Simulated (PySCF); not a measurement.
**RbF (SMILES [F][Rb]) at 6 levels**

Wanted: a comparison of 6 runs (B2PLYP/STO-3G, PBE0/STO-3G, r2SCAN/STO-3G, CISD/STO-3G, UCCSD(T)/STO-3G, FCI/STO-3G) of RbF. Input form: a Python script.

The calculation is run with PySCF 2.14.0.

10 further runs of the same task are left out: 1 that didn't finish, 9 set aside as unsound or not needed.

**Experimental background.**

Rubidium fluoride, RbF, as a free gas-phase molecule

The free RbF molecule is a strongly ionic diatomic, close to Rb⁺F⁻, with a compiled equilibrium bond length Re of 227.0 pm [1]. As an equilibrium distance, this compares directly with the minimum of a calculated potential curve.

The charge separation shows in the electric dipole moment, given in reference works as 28.53 × 10⁻³⁰ C m [1] and 8.55 D [2], which are the same within rounding.

The stretching frequency is 373.3 cm⁻¹ [1]. The source calls it the fundamental, but it is probably the harmonic constant ωe, which compares directly with the harmonic frequency of a static calculation. The true fundamental would then lie roughly 4 cm⁻¹ lower, because of anharmonicity.

For breaking the bond, the compiled energies differ. One is 485 kJ/mol, given as De for dissociation to neutral atoms [1]; the others are 119.5 kcal/mol [4] and 120 kcal/mol [3], some 15 to 17 kJ/mol higher. The zero-point energy of the molecule, about 2 kJ/mol, cannot explain that gap, since it would make De the higher value, not the lower.

The enthalpy of formation of the gas from the elements is −77.7 kcal/mol at 298.15 K, an old compiled value [5]. Combined with the well-known formation enthalpies of the gaseous atoms, it implies a bond energy closer to the lower of the dissociation energies above.

Sources

[1] a printed reference work, on ionic bonding in gas-phase alkali halide molecules
[2] a printed reference work, on bond lengths and dipole moments of small molecules
[3] a printed reference work, on flame atomization and dissociation of metal compounds
[4] a printed reference work, on bond lengths and energies of heteronuclear diatomics
[5] a printed reference work, on thermodynamic tables of gaseous halides and elements

This is context; the session makes no direct comparison.

### Step 1. The molecule

RbF has 2 atoms, charge 0, and is taken as a singlet. SMILES: `[F][Rb]`. The F1–Rb2 distance was set to 2.637 Å, away from the relaxed value.

Bond lengths: F1–Rb2 2.637 Å.

### Step 2. The energy at B2PLYP/STO-3G (run 1)

Input file run.py:

```python
from pyscf import gto, dft, mp

system = gto.M(
    atom='''
F        0.000000       0.000000      -0.439510
Rb       0.000000       0.000000       2.197590
''',
    basis='sto-3g',
    charge=0,
    max_memory=1860,
    verbose=4,
)

mf = dft.RKS(system, xc='0.53*HF + 0.47*B88, 0.73*LYP')
mf.conv_tol = 1e-10
mf.grids.level = 5
mf.kernel()
if not mf.converged:
    mf = mf.newton().run(mf.mo_coeff, mf.mo_occ)

pt = mp.MP2(mf, frozen=15).run()
e_tot = mf.e_tot + 0.27 * pt.e_corr
print('PT2 part  %.8f' % (0.27 * pt.e_corr))
print(f'total energy: {e_tot:.8f} hartree')
```

Launch:

```sh
OMP_NUM_THREADS=1 python run.py
```

Standard output:

```text
PySCF version 2.14.0

[... 53 lines left out ...]
WARN: HOMO 0.297189227249392 == LUMO 0.297189227249405
[... 20 lines left out ...]
converged SCF energy = -3006.92780652078
[... 1 line left out ...]
******** <class 'pyscf.mp.mp2.RMP2'> ********
nocc = 8, nmo = 12
frozen orbitals 15
E(RMP2) = -3007.00872171039  E_corr = -0.0809151896095763
E(SCS-RMP2) = -3007.0175540152  E_corr = -0.0897474944197491
E_corr(same-spin) = -0.0084816151289336
E_corr(oppo-spin) = -0.0724335744806427
PT2 part  -0.02184710
total energy: -3006.94965362 hartree
```

It took 2.3 s on 1 thread of Arm Neoverse V1, shared host; peak memory 0.2 GiB.

### Step 3. The energy at PBE0/STO-3G (run 2)

Input file geometry.xyz:

```xyz
2
FRb
F      0.000000     0.000000    -0.439510
Rb     0.000000     0.000000     2.197590
```

Input file run.py:

```python
from pyscf import gto, dft

mol = gto.Mole()
mol.atom = 'geometry.xyz'
mol.verbose = 3
mol.basis = 'sto-3g'
mol.max_memory = 1860
mol.build()

mf = dft.RKS(mol)
mf.xc = 'pbe0'
mf.conv_tol = 1e-10
mf.grids.level = 5
mf.kernel()
if not mf.converged:
    mf = mf.newton().run(mf.mo_coeff, mf.mo_occ)

energy = mf.e_tot
print('E(%s) = %.9f' % ('PBE0', energy))
```

Launch:

```sh
OMP_NUM_THREADS=1 python run.py
```

Standard output:

```text
converged SCF energy = -3007.07022661791
E(PBE0) = -3007.070226618
```

It took 3.3 s on 1 thread of Arm Neoverse V1, shared host; peak memory 0.2 GiB.

Runs 3 to 5 aren't shown in full; the table further down has their settings and results.

### Step 4. A single-point energy at FCI/STO-3G (run 6)

Input file input.py:

```python
from pyscf import gto, scf, mcscf
from pyscf import fci

mol = gto.M(
    atom='F 0.000000 0.000000 -0.439510; Rb 0.000000 0.000000 2.197590',
    basis='sto-3g',
    charge=0,
    max_memory=1860,
    verbose=3,
)

hf = scf.RHF(mol)
hf.conv_tol = 1e-10
hf.kernel()
if not hf.converged:
    hf = hf.newton().run(hf.mo_coeff, hf.mo_occ)

cas = mcscf.CASCI(hf, hf.mo_coeff.shape[-1] - 15, (mol.nelec[0] - 15, mol.nelec[1] - 15))  # full CI above the frozen core
cas.fcisolver = fci.direct_spin0.FCI(mol)  # even spin states alone
cas.kernel()
print('<S^2> = %.4f' % cas.fcisolver.spin_square(cas.ci, cas.ncas, cas.nelecas)[0])
e_tot = cas.e_tot
print('E = %.10f Eh' % e_tot)
```

Launch:

```sh
OMP_NUM_THREADS=1 python input.py
```

Standard output:

```text
converged SCF energy = -3005.59212243042
CASCI E = -3005.65888041202  E(CI) = -59.0251660258391  S^2 = 0.0000000
<S^2> = 0.0000
E = -3005.6588804120 Eh
```

Wall time 3.9 s (1 thread of Arm Neoverse V1, shared host); peak memory 0.17 GiB.

### Step 5. All runs side by side

| run | level | frozen core orbitals | integration grid | energy (Eh) | dipole moment (D) of the reference | HOMO energy (eV) | LUMO energy (eV) | wall time |
| --- | --- | --- | --- | --- | --- | --- | --- | --- |
| 1 | B2PLYP/STO-3G | 15 | 5 | -3006.949654 | 6.89 | -0.16 | 5.56 | 2.3 s |
| 2 | PBE0/STO-3G | – | 5 | -3007.070227 | 6.20 | – | – | 3.3 s |
| 3 | r2SCAN/STO-3G | – | 5 | -3007.442280 | 6.05 | – | – | 3.9 s |
| 4 | CISD/STO-3G | 15 | – | -3005.653969 | 8.34 | -1.43 | 7.78 | 0.75 s |
| 5 | UCCSD(T)/STO-3G | 15 | – | -3005.658099 | 3.36 | 0.47 | 8.74 | 1.2 s |
| 6 | FCI/STO-3G | 15 | – | -3005.658880 | 8.34 | -1.43 | 7.78 | 3.9 s |

### Step 6. Results

| quantity | value |
| --- | --- |
| run 6: total energy | -3005.65888 Eh |
| run 6: dipole moment (Hartree–Fock density) | 8.34 D |
| run 6: HOMO energy (Hartree–Fock orbitals) | -1.43 eV |
| run 6: LUMO energy (Hartree–Fock orbitals) | 7.78 eV |
| run 6: HOMO–LUMO gap (Hartree–Fock orbitals) | 9.21 eV |
| run 6: correlation energy (15 core orbitals frozen) | -66.8 mEh |

**Reading.** Against full CI in this basis: CISD +4.9 mEh; UCCSD(T) +0.8 mEh. Over runs 1, 2, 3 the dipole moment (its size) runs from 6.05 D (r2SCAN/STO-3G) to 6.89 D (B2PLYP/STO-3G). A double hybrid's value is that of its SCF part. Totals of different functionals can't be ranked against each other. In runs 1, 2, 3, 4, 5, 6 the basis is minimal, so the values are rough. In runs 1, 2, 3, 4, 5, 6 relativity is left out where basis or elements ask for it. Spin contamination of the reference: run 5 ⟨S²⟩ = 0.66. Where it is this large, the reference is a mixture of spin states, and values that rest on it are in doubt. All runs together took 15 s, the longest 3.9 s.
